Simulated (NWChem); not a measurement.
# HF/3-21G run of LiCl (SMILES [Li][Cl])

What is the energy change on altering one bond length of LiCl at HF/3-21G? 

The results are computed with NWChem 7.3.0.

7 further runs of the same task are left out: 3 that didn't finish, 4 set aside as unsound or not needed. Runs told in other sessions of the task aren't counted.

**What is known from experiment.**

The values below are compiled in reference works and serve as a general check on a calculation, not as a fine test. They refer to the isolated molecule, not to the rock-salt crystal or to the dimer that is also present in the vapour.

The structure of the X ¹Σ⁺ ground state is known from molecular spectroscopy, with an equilibrium bond length r_e of 2.021 Å and a rotational constant B_e of 0.7065 cm⁻¹ [1]. A second compilation gives the equilibrium distance as 2.02 Å [6]. The rotational constant depends on the isotopic masses, and together with r_e it fits ⁷Li³⁵Cl.

The harmonic wavenumber ω_e of the same state is 643.3 cm⁻¹ [1]. A gas-phase Li–Cl stretch compiled from vibrational spectroscopy is put at 643 cm⁻¹ [8], which is the same number after rounding.

The electric dipole moment is listed as 7.09 D [6], 7.13 D [7] and 23.80 × 10⁻³⁰ C m [2], the last being equivalent to about 7.1 D. The two values in debye differ by 0.04 D.

For the bond energy, the compiled values are 469 kJ/mol, described as D_e for dissociation to neutral atoms [2], 464 kJ/mol [3] and 112 kcal/mol [4]. The two values in kJ/mol differ by 5 kJ/mol, and the third, once converted, lies close to the higher of them.

The first ionisation energy of the monomer is 9.57 eV [5].

One value is doubtful as labelled: a stretch of 641 cm⁻¹, described as the fundamental [2]. Anharmonicity places the fundamental of LiCl roughly 9 cm⁻¹ below ω_e, whereas this value is only about 2 cm⁻¹ below, so it is probably a harmonic constant.

Sources

[1] a printed reference work, on spectroscopic constants of diatomic molecules
[2] a printed reference work, on ionic bonding in gas-phase alkali halide molecules
[3] a printed reference work, on melting points, boiling points and bond dissociation energies
[4] a printed reference work, on polar covalence and bond energies of gaseous halides
[5] a printed reference work, on gas-phase ionization energies and ion thermochemistry of chlorine compounds
[6] a printed reference work, on thermodynamic properties and molecular dipole moments tables
[7] a printed reference work, on bond lengths and dipole moments of small molecules
[8] a printed reference work, on vibrational frequencies versus valence and coordination number

The runs below aren't set against these values.

## 1. The structure to begin with

The species is LiCl (2 atoms), meant as a singlet with charge 0. SMILES: `[Li][Cl]`. Geometry: relaxed at PBE0-D4/def2-TZVP.

Bond lengths: Li1–Cl2 2.014 Å.

## 2. Energy and gradient at HF/3-21G

run.xyz

```xyz
2
ClLi gradient
Li     0.857060    -0.306110     0.430800
Cl    -0.857060     0.306110    -0.430800
```

run.nw

```
start run
title "ClLi gradient"
memory total 2200 mb

geometry noautosym nocenter noautoz
   load format xyz run.xyz
end

basis spherical bse
   Li library 3-21G
   Cl library 3-21G
end

scf
   thresh 1e-08
   maxiter 80
   print low
end

task scf gradient
```

Launch:

```bash
nwchem run.nw > run.out
```

The program printed:

```text
Northwest Computational Chemistry Package (NWChem) 7.3.0
             --------------------------------------------------------

           Job information
           ---------------

    nwchem branch   = 7.3.0
    use scalapack   = T
    input           = run.nw
    prefix          = run.
    data base       = ./run.db
    status          = startup
    nproc           =        1

           Memory information
           ------------------

    heap     =     72089598 doubles =      550.0 Mbytes
    stack    =     72089595 doubles =      550.0 Mbytes
    global   =    144179200 doubles =     1100.0 Mbytes (distinct from heap & stack)
    total    =    288358393 doubles =     2200.0 Mbytes
    verify   = yes
    hardfail = no

           Directory information
           ---------------------

  0 permanent = .
  0 scratch   = .

                                NWChem Input Module
                                -------------------

                                   ClLi gradient
                                   -------------

 Scaling coordinates for geometry "geometry" by  1.889725989
 (inverse scale =  0.529177249)

                             Geometry "geometry" -> ""
                             -------------------------

 Output coordinates in angstroms (scale by  1.889725989 to convert to a.u.)

  No.       Tag          Charge          X              Y              Z
 ---- ---------------- ---------- -------------- -------------- --------------
    1 Li                   3.0000     0.85706000    -0.30611000     0.43080000
    2 Cl                  17.0000    -0.85706000     0.30611000    -0.43080000

      Atomic Mass
      -----------

      Li                 7.016000
      Cl                34.968850

 Effective nuclear repulsion energy (a.u.)      13.4015742378

            Nuclear Dipole moment (a.u.)
            ----------------------------
        X                 Y               Z
 ---------------- ---------------- ----------------
   -22.6745197808     8.0984963131   -11.3973153823

            XYZ format geometry
            -------------------
     2
 geometry
 Li                    0.85706000    -0.30611000     0.43080000
 Cl                   -0.85706000     0.30611000    -0.43080000

 ==============================================================================
                                internuclear distances
 ------------------------------------------------------------------------------
       center one      |      center two      | atomic units |  angstroms
 ------------------------------------------------------------------------------
    2 Cl               |   1 Li               |     3.80552  |     2.01380
 ------------------------------------------------------------------------------
                         number of included internuclear distances:          1
 ==============================================================================

                      Basis "ao basis" -> "" (spherical)
                      -----
  [basis functions not shown]

 Summary of "ao basis" -> "" (spherical)
 ------------------------------------------------------------------------------
       Tag                 Description            Shells   Functions and Types
 ---------------- ------------------------------  ------  ---------------------
 Li                          3-21G                   5        9   3s2p
 Cl                          3-21G                   7       13   4s3p

                                 NWChem SCF Module
                                 -----------------

                                   ClLi gradient

  ao basis        = "ao basis"
  functions       =    22
  atoms           =     2
  closed shells   =    10
  open shells     =     0
  charge          =   0.00
  wavefunction    = RHF
  input vectors   = atomic
  output vectors  = ./run.movecs
  use symmetry    = F
  symmetry adapt  = F

 Forming initial guess at       0.0s

 Starting SCF solution at       0.1s

       Final RHF  results
       ------------------

         Total SCF energy =   -464.788955473015
      One-electron energy =   -671.256400263298
      Two-electron energy =    193.065870552441
 Nuclear repulsion energy =     13.401574237842

        Time for solution =      0.3s

                              NWChem Gradients Module
                              -----------------------

                         RHF ENERGY GRADIENTS

    atom               coordinates                        gradient
                 x          y          z           x          y          z
   1 Li      1.619609  -0.578464   0.814094   -0.016240   0.005800  -0.008163
   2 Cl     -1.619609   0.578464  -0.814094    0.016240  -0.005800   0.008163

 Task  times  cpu:        0.4s     wall:        0.4s
 Total times  cpu:        0.4s     wall:        0.4s
```

It took 0.97 s on 1 thread of Intel Xeon Platinum 8259CL at 2.50GHz (Skylake/Cascade Lake), shared host; peak memory 0.1 GiB.

## 3. The distorted shape: the energy at HF/3-21G

nw.nw

```
start nw
title "ClLi"
memory total 2200 mb

geometry units angstroms noautosym nocenter noautoz
Li     2.228328    -0.795876     1.120066
Cl    -0.857060     0.306110    -0.430800
end

basis spherical bse
Li library 3-21G
Cl library 3-21G
end

scf
thresh 1e-08
maxiter 80
end

task scf energy
```

Launch:

```bash
nwchem nw.nw > nw.out
```

The program printed:

```text
[...]
  functions       =    22
[...]
  wavefunction    = RHF
[...]
         Total SCF energy =   -464.704939847558
      One-electron energy =   -660.563222612492
      Two-electron energy =    188.412896242912
 Nuclear repulsion energy =      7.445386522022
        Time for solution =      0.4s
[...]
```

It took 1.1 s on 1 thread of Intel Xeon Platinum 8259CL at 2.50GHz (Skylake/Cascade Lake), shared host; peak memory 0.098 GiB.

## 4. Summary of results

Level: HF/3-21G.

```
                                                           quantity          value
                                          first shape: total energy  -464.78896 Eh
                              first shape: largest force on an atom     0.981 eV/Å
                                      distorted shape: total energy  -464.70494 Eh
                                     distorted shape: dipole moment        15.23 D
                                       distorted shape: HOMO energy       -7.87 eV
                                       distorted shape: LUMO energy       -1.61 eV
                                     distorted shape: HOMO–LUMO gap        6.27 eV
energy change with the Li1–Cl2 bond stretched from 2.014 to 3.625 Å       2.286 eV
```

What this shows: With the Li1–Cl2 bond stretched from 2.014 to 3.625 Å the energy rises by 2.29 eV (221 kJ/mol). The first shape isn't relaxed at this level, so the change isn't measured from a minimum. The largest force (first shape) is 0.98 eV/Å: the shape isn't a stationary point for this species at this level.
